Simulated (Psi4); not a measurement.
# HF/STO-3G run of AsH3 (arsine)

What is the vertical ionisation energy of AsH3 (arsine) at HF/STO-3G? 

The calculation is run with Psi4 1.11.

**Experimental background.**

The values below, all compiled in reference works, refer to gaseous AsH₃ unless AsD₃ is named. The equilibrium As–H distance from microwave and infrared spectroscopy is 1.511 Å, with an equilibrium H–As–H angle of 92.1° [7]; this geometry is the direct counterpart of an optimised structure. Other compiled distances are 152 pm [6] and 1.5192 ± 0.002 Å, the latter being the lower end of a reported range [5]. Other values for the angle are 91.8° [8] and 91.6° [9]. A rotational constant of 3.723 cm⁻¹ is also listed [15], but it is an old value and lies below the usual B₀, near 3.75 cm⁻¹. The dipole moment is given as 0.22 D [13], which agrees with the usual value, and as 0.20 D [14], which is slightly low. The ⁷⁵As quadrupole coupling constant e²Qq is −160.1 ± 0.4 MHz in AsH₃ and −165.9 ± 0.4 MHz in AsD₃ [13]. Both are old values, and later work on AsH₃ gives a magnitude larger by roughly 2 to 3 MHz, well outside the quoted uncertainty.

The fundamentals of AsH₃ are listed as ν₁ = 2116, ν₂ = 905, ν₃ = 2123 and ν₄ = 1003 cm⁻¹ [13]. A second set, from infrared and Raman spectra of the gas, has ν₁ = 2122, ν₂ = 906 and ν₄ = 1005 cm⁻¹ [12]. For ν₁ the lower value is the closer to modern work, while both values of ν₄ are a few cm⁻¹ too high. For AsD₃ the fundamentals are ν₁ = 1523, ν₂ = 660, ν₃ = 1529 and ν₄ = 714 cm⁻¹ [13]. Anharmonicity matters most for the stretches: harmonic frequencies should lie above the observed ones by roughly 90 cm⁻¹ in AsH₃ and by about half as much in AsD₃. Ultraviolet photoelectron spectroscopy gives two sets of energies for ionisation from the 2a₁ orbital, which leaves the ion in its ²A₁ state. The adiabatic values are 9.89 ± 0.01 and 10.06 ± 0.03 eV, and the vertical ones 10.51 ± 0.01 and 10.58 ± 0.02 eV [11]. The adiabatic pair thus differs by 0.17 eV, far more than the stated uncertainties. For the ²E ion state the adiabatic and vertical energies are 11.9 ± 0.1 and 12.9 ± 0.1 eV [11]. The ultraviolet absorption of the neutral molecule has a maximum at 183 nm [10]. The enthalpy of formation from the elements at 298 K is 15.88 kcal/mol [1], also given as 15.9 kcal/mol [2]; at 0 K it is 17.70 kcal/mol [3]. The standard molar entropy at 298.15 K is 222.78 J/(mol K) [4]. The dissociation energy of the H₂As–H bond is listed as 319.2 kJ/mol [10], which is best read as a bond enthalpy near room temperature. A static well depth would be higher by roughly 20 kJ/mol, mainly because zero-point energy is lost when the bond breaks.

Sources

[1] a printed reference work, on standard thermochemical properties of inorganic compounds
[2] a printed reference work, on standard thermodynamic properties of elements and inorganic compounds
[3] a printed reference work, on standard thermochemical data for arsenic and barium compounds
[4] a printed reference work, on thermodynamic functions of common elements and compounds
[5] a printed reference work, on bonding and structure of organoarsenic and organoantimony compounds
[6] a printed reference work, on bonding and hybridisation in main-group hydrides
[7] a printed reference work, on gas-phase structures of small inorganic molecules
[8] a printed reference work, on bond lengths and angles of gas-phase molecules
[9] a printed reference work, on XH stretching frequencies of simple hydrides
[10] a printed reference work, on structure and properties of AH3 type molecules
[11] a printed reference work, on ultraviolet photoelectron ionization energies of small molecules
[12] a printed reference work, on spectroscopy and analysis of organoarsenic and related compounds
[13] a printed reference work, on properties of arsenic, antimony and bismuth trihydrides
[14] a printed reference work, on dipole moments and liquid properties of inorganic substances
[15] a printed reference work, on rotational constants and geometries of four-atomic molecules

The runs below aren't set against these values.

## Step 1: The molecule

The species is AsH3 (4 atoms), meant as a singlet with charge 0. As SMILES, `[AsH3]`. The shape is that of a PBE0-D4/def2-TZVP optimisation.

Bond lengths: As1–H2 1.522 Å, As1–H3 1.522 Å, As1–H4 1.522 Å. Angles: H2–As1–H3 92.0°, H2–As1–H4 92.0°, H3–As1–H4 92.0°.

## Step 2: Energy and forces at HF/STO-3G

File calc.inp:

```
memory 1600 MB

molecule molecule1 {
  0 1
  As    -0.215800     0.487600    -0.346000
  H      0.349900     0.630300     1.059400
  H     -1.068000    -0.705500     0.061100
  H      0.933900    -0.412500    -0.774500
  symmetry c1
  no_reorient
  no_com
}

set basis STO-3G
set puream true
set e_convergence 1e-09
set d_convergence 1e-08
set scf_type pk

e_tot = gradient("hf")
print_variables()
```

On the command line:

```bash
$ psi4 -i calc.inp -o calc.out -n 1
```

calc.out:

```text
[...]
  Running in c1 symmetry.
[...]
  Nuclear repulsion =   35.153177936618192
[...]
  Multiplicity = 1
[...]
  Nalpha       = 18
  Nbeta        = 18
[...]
    Number of basis functions: 21
[...]
   @RHF iter   1: -2210.75037424091261   -2.85844e+00   2.54548e-02 DIIS/ADIIS
[...]
   @RHF iter   8: -2211.00798932074758    1.81899e-12   2.20241e-10 DIIS
[...]
    Orbital Energies [Eh]
    ---------------------
    Doubly Occupied:
       1A   -427.584204     2A    -54.457499     3A    -49.355579
       4A    -49.355579     5A    -49.354428     6A     -7.319997
       7A     -5.258020     8A     -5.258020     9A     -5.251729
      10A     -1.136801    11A     -1.136800    12A     -1.130577
      13A     -1.130577    14A     -1.127436    15A     -0.750240
      16A     -0.436915    17A     -0.436910    18A     -0.290560
[...]
  @RHF Final Energy: -2211.00798932074758
   => Energetics <=
    Nuclear Repulsion Energy =             35.1531779366181922
    One-Electron Energy =               -3170.7785915125755309
    Two-Electron Energy =                 924.6174242552094711
    Total Energy =                      -2211.0079893207475834
[...]
 Multipole Moments:
 ------------------------------------------------------------------------------------
     Multipole            Electronic (a.u.)      Nuclear  (a.u.)        Total (a.u.)
 ------------------------------------------------------------------------------------
 L = 1.  Multiply by 2.5417464519 to convert [e a0] to [Debye]
 Dipole X            :         13.1622170          -13.0496927            0.1125243
 Dipole Y            :        -29.7398687           29.4855857           -0.2542829
 Dipole Z            :         21.1034647          -20.9230477            0.1804170
 Magnitude           :                                                    0.3314692
[...]
  -Total Gradient:
     Atom            X                  Y                   Z
    ------   -----------------  -----------------  -----------------
       1       -0.019420766960     0.043856836318    -0.031117984030
       2        0.011613872045     0.000055777275     0.027850058810
       3       -0.014627249069    -0.024662009085     0.009369878571
       4        0.022434143960    -0.019250604431    -0.006101953345
[...]
```

Run time: 3.3 s. Hardware: 1 thread of Intel Xeon Platinum 8259CL at 2.50GHz (Skylake/Cascade Lake), shared host; peak memory 0.2 GiB.

## Step 3: The doublet cation, same level

File run.py:

```python
import psi4

psi4.set_memory(1600000000)
psi4.set_num_threads(1)
psi4.core.set_output_file('run.log', False)

geom = psi4.geometry("""
1 2
As    -0.215800     0.487600    -0.346000
H      0.349900     0.630300     1.059400
H     -1.068000    -0.705500     0.061100
H      0.933900    -0.412500    -0.774500
symmetry c1
no_reorient
no_com
""")

psi4.set_options({
    'basis': 'STO-3G',
    'reference': 'uhf',
    'puream': True,
    'e_convergence': 1e-09,
    'd_convergence': 1e-08,
    'scf_type': 'pk',
    'maxiter': 100,
})

energy_value, wavefunction = psi4.gradient('scf', return_wfn=True)
print('gradient / Eh bohr^-1')
print(energy_value.np.round(6))
print(f'energy = {wavefunction.energy():.10f} Eh')
```

On the command line:

```bash
$ python run.py
```

run.log:

```text
[...]
  Running in c1 symmetry.
[...]
  Nuclear repulsion =   35.153177936618192
[...]
  Multiplicity = 2
[...]
  Nalpha       = 18
  Nbeta        = 17
[...]
    Number of basis functions: 21
[...]
   @UHF iter   1: -2210.59651739069432   -2.70459e+00   2.12180e-02 ADIIS/DIIS
[...]
   @UHF iter  10: -2210.73691970193249   -1.36424e-12   1.96036e-09 DIIS
[...]
   @S^2 Observed:                7.535909683E-01
[...]
    Orbital Energies [Eh]
    ---------------------
    Alpha Occupied:
       1A   -428.018538     2A    -54.887178     3A    -49.787276
       4A    -49.784763     5A    -49.784763     6A     -7.742997
       7A     -5.685210     8A     -5.676924     9A     -5.676924
      10A     -1.557092    11A     -1.556789    12A     -1.556788
      13A     -1.552786    14A     -1.552786    15A     -1.094886
      16A     -0.756408    17A     -0.756403    18A     -0.708552
    Alpha Virtual:
      19A      0.066754    20A      0.066762    21A      0.278603
    Beta Occupied:
[...]
  @UHF Final Energy: -2210.73691970193249
   => Energetics <=
    Nuclear Repulsion Energy =             35.1531779366181922
    One-Electron Energy =               -3156.3873065564303033
    Two-Electron Energy =                 910.4972089178792203
    Total Energy =                      -2210.7369197019329476
  UHF NO Occupations:
  HONO-2 :   16  A 1.9991036
  HONO-1 :   17  A 1.9991034
  HONO-0 :   18  A 1.0000000
  LUNO+0 :   19  A 0.0008966
  LUNO+1 :   20  A 0.0008964
[...]
 Multipole Moments:
 ------------------------------------------------------------------------------------
     Multipole            Electronic (a.u.)      Nuclear  (a.u.)        Total (a.u.)
 ------------------------------------------------------------------------------------
 L = 1.  Multiply by 2.5417464519 to convert [e a0] to [Debye]
 Dipole X            :         12.6960438          -13.0496927           -0.3536490
 Dipole Y            :        -28.6864857           29.4855857            0.7991000
 Dipole Z            :         20.3559959          -20.9230477           -0.5670518
 Magnitude           :                                                    1.0417179
[...]
  -Total Gradient:
     Atom            X                  Y                   Z
    ------   -----------------  -----------------  -----------------
       1       -0.036663927703     0.082819559517    -0.058763137200
       2        0.012644121361    -0.026386621255     0.021043924770
       3        0.010465774285    -0.028435724350     0.019505252262
       4        0.013554032033    -0.027997213835     0.018213960173
[...]
```

The script printed:

```text
gradient / Eh bohr^-1
[[-0.036664  0.08282  -0.058763]
 [ 0.012644 -0.026387  0.021044]
 [ 0.010466 -0.028436  0.019505]
 [ 0.013554 -0.027997  0.018214]]
energy = -2210.7369197019 Eh
```

Wall time 3.6 s (1 thread of Intel Xeon Platinum 8259CL at 2.50GHz (Skylake/Cascade Lake), shared host); peak memory 0.19 GiB.

## Step 4: What came out

At HF/STO-3G:

```
                                          quantity           value
                        singlet AsH3: total energy  -2211.00799 Eh
                       singlet AsH3: dipole moment          0.84 D
                         singlet AsH3: HOMO energy        -7.91 eV
                         singlet AsH3: LUMO energy        11.10 eV
                       singlet AsH3: HOMO–LUMO gap        19.01 eV
            singlet AsH3: largest force on an atom      2.940 eV/Å
                      doublet cation: total energy  -2210.73692 Eh
doublet cation: HOMO energy (highest over α and β)       -19.28 eV
 doublet cation: LUMO energy (lowest over α and β)        -6.83 eV
                              doublet cation: ⟨S²⟩           0.754
          doublet cation: largest force on an atom      5.552 eV/Å
vertical ionisation energy (to the doublet cation)        7.376 eV
```

**Reading.** The vertical ionisation energy comes to 7.38 eV (712 kJ/mol). The largest force (singlet AsH3) is 2.94 eV/Å: the shape isn't a stationary point for this species at this level. −ε(HOMO) before ionisation, 7.91 eV, is 0.53 eV above this ionisation energy. In a minimal basis such a difference can be off by several eV, whatever the method.
